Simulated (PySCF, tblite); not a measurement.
# CH3 radical: changes of charge, part 2 of 2

tblite 0.8.0 and PySCF 2.14.0. Atoms count from 0.

## (14) Single point (CH₃+ (triplet)): wB97X-D3(BJ)/ma-def2-TZVP

Geometry: PBE0-D3(BJ)/ma-def2-SVP, that of another charge or spin state.

Job settings and geometry (Å):

```
{"job": {"kind": "sp", "xc": "wB97X", "basis": "ma-def2-TZVP", "d3": "d3bj", "grid": 2}, "charge": 1, "multiplicity": 3}
C      0.005285     0.002387    -0.011434
H      1.086167    -0.140520    -0.029719
H     -0.658558    -0.862378     0.012595
H     -0.411748     1.009911    -0.016759
```

Standard output:

```text
coarse grid: 2952 points
cycle   1  E = -39.2736291237  dE =  3.726e-01  |g| = 2.618e-01  |ddm| = 8.152e-01
cycle   2  E = -39.3212677813  dE = -4.764e-02  |g| = 1.207e-01  |ddm| = 2.497e-01
cycle   3  E = -39.3276485214  dE = -6.381e-03  |g| = 1.503e-02  |ddm| = 8.006e-02
cycle   4  E = -39.3278996145  dE = -2.511e-04  |g| = 3.410e-03  |ddm| = 1.947e-02
cycle   5  E = -39.3279185915  dE = -1.898e-05  |g| = 1.132e-03  |ddm| = 5.053e-03
cycle   6  E = -39.3279233108  dE = -4.719e-06  |g| = 7.288e-04  |ddm| = 2.052e-03
final grid: 27328 points
cycle   7  E = -39.3250400698  dE = -1.132e-05  |g| = 1.023e-03  |ddm| = 5.214e-03
cycle   8  E = -39.3250429878  dE = -2.918e-06  |g| = 7.458e-04  |ddm| = 1.243e-03
cycle   9  E = -39.3250454850  dE = -2.497e-06  |g| = 7.121e-04  |ddm| = 9.996e-04
cycle  10  E = -39.3250482300  dE = -2.745e-06  |g| = 7.162e-04  |ddm| = 1.076e-03
cycle  11  E = -39.3250416104  dE =  6.620e-06  |g| = 6.922e-04  |ddm| = 2.620e-03
cycle  12  E = -39.3249759169  dE =  6.569e-05  |g| = 1.261e-03  |ddm| = 3.834e-02
cycle  13  E = -39.3249743479  dE =  1.569e-06  |g| = 1.503e-03  |ddm| = 1.409e-03
cycle  14  E = -39.3249688496  dE =  5.498e-06  |g| = 1.231e-03  |ddm| = 1.232e-02
cycle  15  E = -39.3249694498  dE = -6.002e-07  |g| = 4.620e-04  |ddm| = 6.103e-03
cycle  16  E = -39.3249694644  dE = -1.462e-08  |g| = 2.563e-04  |ddm| = 2.546e-03
cycle  17  E = -39.3249695021  dE = -3.768e-08  |g| = 4.142e-05  |ddm| = 4.904e-04
cycle  18  E = -39.3249695032  dE = -1.097e-09  |g| = 8.544e-06  |ddm| = 3.892e-05
converged SCF energy = -39.3249695032
```

Wall time 0.98 s (1 thread of Intel Xeon Platinum 8488C, shared host); peak memory 0.44 GiB.

## (15) Single point (CH₃−): wB97X-D3(BJ)/ma-def2-TZVP

Geometry: PBE0-D3(BJ)/ma-def2-SVP, that of another charge or spin state.

Job settings and geometry (Å):

```
{"job": {"kind": "sp", "xc": "wB97X", "basis": "ma-def2-TZVP", "d3": "d3bj", "grid": 2}, "charge": -1, "multiplicity": 1}
C      0.005285     0.002387    -0.011434
H      1.086167    -0.140520    -0.029719
H     -0.658558    -0.862378     0.012595
H     -0.411748     1.009911    -0.016759
```

Standard output:

```text
coarse grid: 2952 points
cycle   1  E = -39.7802620576  dE = -1.341e-01  |g| = 4.942e-01  |ddm| = 1.186e+00
cycle   2  E = -39.7857993603  dE = -5.537e-03  |g| = 5.593e-01  |ddm| = 8.862e-01
cycle   3  E = -39.8729771388  dE = -8.718e-02  |g| = 3.183e-02  |ddm| = 3.844e-01
cycle   4  E = -39.8736360986  dE = -6.590e-04  |g| = 1.833e-02  |ddm| = 5.294e-02
cycle   5  E = -39.8738612917  dE = -2.252e-04  |g| = 3.653e-03  |ddm| = 3.752e-02
cycle   6  E = -39.8738825962  dE = -2.130e-05  |g| = 6.409e-04  |ddm| = 1.920e-02
cycle   7  E = -39.8738831185  dE = -5.223e-07  |g| = 1.038e-04  |ddm| = 3.367e-03
final grid: 27328 points
cycle   8  E = -39.8708099814  dE = -8.142e-06  |g| = 1.482e-03  |ddm| = 8.531e-03
cycle   9  E = -39.8708101917  dE = -2.103e-07  |g| = 1.515e-03  |ddm| = 2.210e-03
cycle  10  E = -39.8708107613  dE = -5.697e-07  |g| = 1.303e-04  |ddm| = 8.596e-04
cycle  11  E = -39.8708107828  dE = -2.150e-08  |g| = 5.722e-05  |ddm| = 3.642e-04
cycle  12  E = -39.8708107864  dE = -3.581e-09  |g| = 8.114e-06  |ddm| = 1.965e-04
converged SCF energy = -39.8708107864
```

It took 0.35 s on 1 thread of Intel Xeon Platinum 8488C, shared host; peak memory 0.44 GiB.

## (16) Single point (CH3 radical): wB97X-D3(BJ)/ma-def2-TZVP

Geometry: PBE0-D3(BJ)/ma-def2-SVP, that of another charge or spin state.

Job settings and geometry (Å):

```
{"job": {"kind": "sp", "xc": "wB97X", "basis": "ma-def2-TZVP", "d3": "d3bj", "grid": 2}, "charge": 0, "multiplicity": 2}
C      0.143214    -0.036212     0.057237
H      0.862560    -0.089256    -0.789741
H     -0.626962    -0.826740    -0.081285
H     -0.357454     0.956793     0.036460
```

Standard output:

```text
coarse grid: 2952 points
cycle   1  E = -39.8604553834  dE = -2.404e-01  |g| = 7.037e-02  |ddm| = 7.896e-01
cycle   2  E = -39.8642371586  dE = -3.782e-03  |g| = 1.915e-02  |ddm| = 5.802e-02
cycle   3  E = -39.8646591270  dE = -4.220e-04  |g| = 6.233e-03  |ddm| = 2.289e-02
cycle   4  E = -39.8647063628  dE = -4.724e-05  |g| = 2.847e-03  |ddm| = 7.643e-03
cycle   5  E = -39.8647175852  dE = -1.122e-05  |g| = 9.460e-04  |ddm| = 4.299e-03
cycle   6  E = -39.8647189174  dE = -1.332e-06  |g| = 2.339e-04  |ddm| = 1.840e-03
final grid: 27328 points
cycle   7  E = -39.8614653517  dE = -8.001e-06  |g| = 8.248e-04  |ddm| = 5.169e-03
cycle   8  E = -39.8614657455  dE = -3.939e-07  |g| = 4.328e-04  |ddm| = 7.827e-04
cycle   9  E = -39.8614658498  dE = -1.043e-07  |g| = 1.280e-04  |ddm| = 2.952e-04
cycle  10  E = -39.8614658755  dE = -2.573e-08  |g| = 4.073e-05  |ddm| = 2.013e-04
cycle  11  E = -39.8614658791  dE = -3.556e-09  |g| = 7.472e-06  |ddm| = 1.104e-04
converged SCF energy = -39.8614658791
```

Run time: 0.55 s. Hardware: 1 thread of Intel Xeon Platinum 8488C, shared host; peak memory 0.44 GiB.

## (17) Single point (CH₃−, [CH3-]): wB97X-D3(BJ)/ma-def2-TZVP in acetonitrile

Geometry: PBE0-D3(BJ)/ma-def2-SVP.

Job settings and geometry (Å):

```
{"job": {"kind": "sp", "xc": "wB97X", "basis": "ma-def2-TZVP", "d3": "d3bj", "grid": 2, "solvent": "acetonitrile"}, "charge": -1, "multiplicity": 1}
C      0.143214    -0.036212     0.057237
H      0.862560    -0.089256    -0.789741
H     -0.626962    -0.826740    -0.081285
H     -0.357454     0.956793     0.036460
```

Standard output:

```text
final grid: 27328 points
cycle   1  E = -39.9860867330  dE = -5.140e-03  |g| = 5.023e-02  |ddm| = 3.443e-01
cycle   2  E = -39.9869128322  dE = -8.261e-04  |g| = 3.680e-02  |ddm| = 1.435e-01
cycle   3  E = -39.9873527699  dE = -4.399e-04  |g| = 7.947e-03  |ddm| = 3.998e-02
cycle   4  E = -39.9874467466  dE = -9.398e-05  |g| = 1.674e-03  |ddm| = 6.012e-02
cycle   5  E = -39.9874545912  dE = -7.845e-06  |g| = 6.558e-04  |ddm| = 1.119e-02
cycle   6  E = -39.9874558604  dE = -1.269e-06  |g| = 1.430e-04  |ddm| = 5.275e-03
cycle   7  E = -39.9874559077  dE = -4.724e-08  |g| = 5.023e-05  |ddm| = 9.684e-04
cycle   8  E = -39.9874559115  dE = -3.831e-09  |g| = 5.209e-06  |ddm| = 3.281e-04
converged SCF energy = -39.9874559115
```

It took 0.42 s on 1 thread of Intel Xeon Platinum 8488C, shared host; peak memory 0.44 GiB.

## (18) Single point (CH3− (triplet)): wB97X-D3(BJ)/ma-def2-TZVP

Geometry: PBE0-D3(BJ)/ma-def2-SVP, that of another charge or spin state.

Job settings and geometry (Å):

```
{"job": {"kind": "sp", "xc": "wB97X", "basis": "ma-def2-TZVP", "d3": "d3bj", "grid": 2}, "charge": -1, "multiplicity": 3}
C      0.005285     0.002387    -0.011434
H      1.086167    -0.140520    -0.029719
H     -0.658558    -0.862378     0.012595
H     -0.411748     1.009911    -0.016759
```

Standard output:

```text
coarse grid: 2952 points
cycle   1  E = -39.8199928213  dE = -1.738e-01  |g| = 8.734e-02  |ddm| = 3.329e+00
cycle   2  E = -39.8276233930  dE = -7.631e-03  |g| = 4.518e-02  |ddm| = 6.993e-01
cycle   3  E = -39.8291952640  dE = -1.572e-03  |g| = 1.452e-02  |ddm| = 3.352e-01
cycle   4  E = -39.8296664243  dE = -4.712e-04  |g| = 4.103e-03  |ddm| = 3.433e-01
cycle   5  E = -39.8297457821  dE = -7.936e-05  |g| = 9.201e-04  |ddm| = 2.410e-01
cycle   6  E = -39.8297493411  dE = -3.559e-06  |g| = 1.315e-04  |ddm| = 6.580e-02
final grid: 27328 points
cycle   7  E = -39.8265146256  dE = -9.841e-06  |g| = 9.047e-04  |ddm| = 2.415e-02
cycle   8  E = -39.8265151386  dE = -5.130e-07  |g| = 5.232e-04  |ddm| = 5.753e-03
cycle   9  E = -39.8265152896  dE = -1.510e-07  |g| = 1.282e-04  |ddm| = 2.198e-03
cycle  10  E = -39.8265153286  dE = -3.893e-08  |g| = 4.579e-05  |ddm| = 2.205e-03
cycle  11  E = -39.8265153391  dE = -1.056e-08  |g| = 1.553e-05  |ddm| = 1.283e-03
cycle  12  E = -39.8265153429  dE = -3.757e-09  |g| = 1.260e-05  |ddm| = 5.934e-04
converged SCF energy = -39.8265153429
```

Run time: 0.62 s. Hardware: 1 thread of Intel Xeon Platinum 8488C, shared host; peak memory 0.44 GiB.

## (19) Single point (CH₃− (triplet)): wB97X-D3(BJ)/ma-def2-TZVP in acetonitrile

Geometry: PBE0-D3(BJ)/ma-def2-SVP, that of another charge or spin state.

Job settings and geometry (Å):

```
{"job": {"kind": "sp", "xc": "wB97X", "basis": "ma-def2-TZVP", "d3": "d3bj", "grid": 2, "solvent": "acetonitrile"}, "charge": -1, "multiplicity": 3}
C      0.005285     0.002387    -0.011434
H      1.086167    -0.140520    -0.029719
H     -0.658558    -0.862378     0.012595
H     -0.411748     1.009911    -0.016759
```

Standard output:

```text
coarse grid: 2952 points
cycle   1  E = -39.8848068238  dE = -2.384e-01  |g| = 7.963e-02  |ddm| = 3.297e+00
cycle   2  E = -39.8888453677  dE = -4.039e-03  |g| = 3.240e-02  |ddm| = 4.036e-01
cycle   3  E = -39.8894833067  dE = -6.379e-04  |g| = 1.249e-02  |ddm| = 2.291e-01
cycle   4  E = -39.8896359691  dE = -1.527e-04  |g| = 2.684e-03  |ddm| = 1.671e-01
cycle   5  E = -39.8896633725  dE = -2.740e-05  |g| = 8.964e-04  |ddm| = 1.441e-01
cycle   6  E = -39.8896677342  dE = -4.362e-06  |g| = 2.503e-04  |ddm| = 6.967e-02
final grid: 27328 points
cycle   7  E = -39.8864604354  dE = -9.626e-06  |g| = 9.204e-04  |ddm| = 1.103e-02
cycle   8  E = -39.8864609384  dE = -5.030e-07  |g| = 5.134e-04  |ddm| = 2.972e-03
cycle   9  E = -39.8864610877  dE = -1.494e-07  |g| = 1.266e-04  |ddm| = 1.356e-03
cycle  10  E = -39.8864611252  dE = -3.744e-08  |g| = 4.219e-05  |ddm| = 1.743e-03
cycle  11  E = -39.8864611341  dE = -8.958e-09  |g| = 1.371e-05  |ddm| = 1.297e-03
converged SCF energy = -39.8864611341
```

Wall time 0.6 s (1 thread of Intel Xeon Platinum 8488C, shared host); peak memory 0.44 GiB.

## (20) Changes of charge: wB97X-D3(BJ)/ma-def2-TZVP

This step combines the energies above: geometries from PBE0-D3(BJ)/ma-def2-SVP, zero-point and thermal terms from PBE0-D3(BJ)/ma-def2-SVP.

Job settings and geometry (Å):

```
{"job": {"kind": "rx", "dirs": [1, -1], "geom": {"xc": "PBE0", "basis": "ma-def2-SVP", "d3": "d3bj", "grid": 1}, "hess": 1, "level": {"xc": "wB97X", "basis": "ma-def2-TZVP", "d3": "d3bj", "solvents": ["acetonitrile"]}}, "charge": 0, "multiplicity": 2}
C      0.005285     0.002387    -0.011434
H      1.086167    -0.140520    -0.029719
H     -0.658558    -0.862378     0.012595
H     -0.411748     1.009911    -0.016759
```

Output (the driver's rows laid out field by field):

```text
ionisation and electron attachment, wB97X-D3(BJ)/ma-def2-TZVP // PBE0-D3(BJ)/ma-def2-SVP

row 1
  change                  oxidation
  charge                  1
  multiplicity            1
  vertical_ev             9.7877
  vertical_s2             0.0
  formula                 CH3
  smiles                  [CH3+]
  kept                    yes
  pieces                  1
  point_group             D3h
  adiabatic_electronic_ev 9.793
  adiabatic_ev            9.834
  free_energy_ev          9.8531
  s2                      0.0
  bonds_moved             0 1 1.09 1.104; 0 2 1.09 1.104; 0 3 1.09 1.104
  charge_moved            0 C 0.616; 1 H 0.128; 2 H 0.128; 3 H 0.128
  vertical_back_ev        9.77
  relaxation_parent_ev    0.023
  relaxation_ion_ev       -0.0053
  reorganisation_ev       0.0177
  solution                solvent acetonitrile, absolute_potential_v 6.5321, solvation_parent_kj -3.67, solvation_ion_kj -324.09

row 2
  change                  oxidation
  charge                  1
  multiplicity            3
  vertical_ev             14.9653
  vertical_s2             2.005
  not_relaxed             yes

row 3
  change                  reduction
  charge                  -1
  multiplicity            1
  vertical_ev             -0.1122
  vertical_s2             0.0
  formula                 CH3
  smiles                  [CH3-]
  kept                    yes
  pieces                  1
  point_group             C3v
  adiabatic_electronic_ev 0.0121
  adiabatic_ev            0.039
  free_energy_ev          0.039
  s2                      0.0
  bonds_moved             0 1 1.09 1.112; 0 2 1.09 1.112; 0 3 1.09 1.112
  charge_moved            0 C -0.714; 1 H -0.095; 2 H -0.095; 3 H -0.095
  vertical_back_ev        0.3786
  relaxation_parent_ev    0.3665
  relaxation_ion_ev       0.1244
  reorganisation_ev       0.4909
  solution                solvent acetonitrile, absolute_potential_v 3.0507, solvation_parent_kj -3.67, solvation_ion_kj -294.25

row 4
  change                  reduction
  charge                  -1
  multiplicity            3
  vertical_ev             -1.3176
  vertical_s2             2.003
  unbound                 yes
```

It took 20 s on 1 thread of Intel Xeon Platinum 8488C, shared host; peak memory 0.44 GiB.

Some single points behind these values are not shown above.

Energy taken up on oxidation, or given off on reduction (eV; adiabatic with zero-point energy):

```csv
change,product,vertical,adiabatic,free energy,reorganisation,⟨S²⟩
oxidation (multiplicity 1),[CH3+],9.79,9.83,9.85,0.02,0.00
oxidation (multiplicity 3),–,14.97,–,–,–,–
reduction (multiplicity 1),[CH3-],-0.11,0.04,0.04,0.49,0.00
reduction (multiplicity 3),–,-1.32,–,–,–,–
```

On oxidation to multiplicity 1 charge changes most on C0 (+0.62 e), H1 (+0.13 e), H2 (+0.13 e); the bond C0–H1 goes from 1.090 to 1.104 Å; the absolute potential is 6.53 V in acetonitrile.

On reduction to multiplicity 1 charge changes most on C0 (-0.71 e), H1 (-0.10 e), H2 (-0.10 e); the bond C0–H1 goes from 1.090 to 1.112 Å; the absolute potential is 3.05 V in acetonitrile.

## (21) What came out

The summary covers parts 1 to 2.

```
                                     quantity                                                                 value
    strongest single infrared mode (GFN2-xTB)                                                   492 cm⁻¹, 77 km/mol
                 zero-point energy (GFN2-xTB)                                                         18.4 kcal/mol
                                  point group                                                                   D3h
         rotational constants (main isotopes)                                            281.17, 281.13, 140.57 GHz
ionisation energy (wB97X-D3(BJ)/ma-def2-TZVP)                                   vertical 9.79 eV, adiabatic 9.83 eV
ionisation energy (wB97X-D3(BJ)/ma-def2-TZVP)                                                     vertical 14.97 eV
electron affinity (wB97X-D3(BJ)/ma-def2-TZVP)  vertical -0.11 eV, adiabatic 0.04 eV (unbound at the start geometry)
electron affinity (wB97X-D3(BJ)/ma-def2-TZVP)             vertical -1.32 eV (unbound: the value hangs on the basis)
```

What this shows: All 6 modes are real, so the xTB geometry is a minimum. The strongest single mode, at 492 cm⁻¹, is spread over several atoms, H3, H1, H2, C0 among them. Unscaled tight-binding wavenumbers are off by several per cent, some by more. Its intensities can rank the bands wrongly. Relaxing lowered the energy by 0.030 eV in 2 steps; the close pair that moved most is C0–H2, from 1.067 to 1.090 Å (PBE0/ma-def2-SVP). At wB97X-D3(BJ)/ma-def2-TZVP, relaxation with the zero-point term after oxidation moves the energy taken up from 9.79 eV (vertical) to 9.83 eV (adiabatic, with zero-point energy). At wB97X-D3(BJ)/ma-def2-TZVP, relaxation with the zero-point term after reduction moves the energy given off from -0.11 eV (vertical) to 0.04 eV (adiabatic, with zero-point energy).

Measured adiabatic value: 9.838 eV (a printed reference work, monograph); the calculated adiabatic value at wB97X-D3(BJ)/ma-def2-TZVP, 9.83 eV, differs by -0.00 eV. 2 values of this kind are on record (9.838 to 9.84 eV); this one was taken as the lowest.
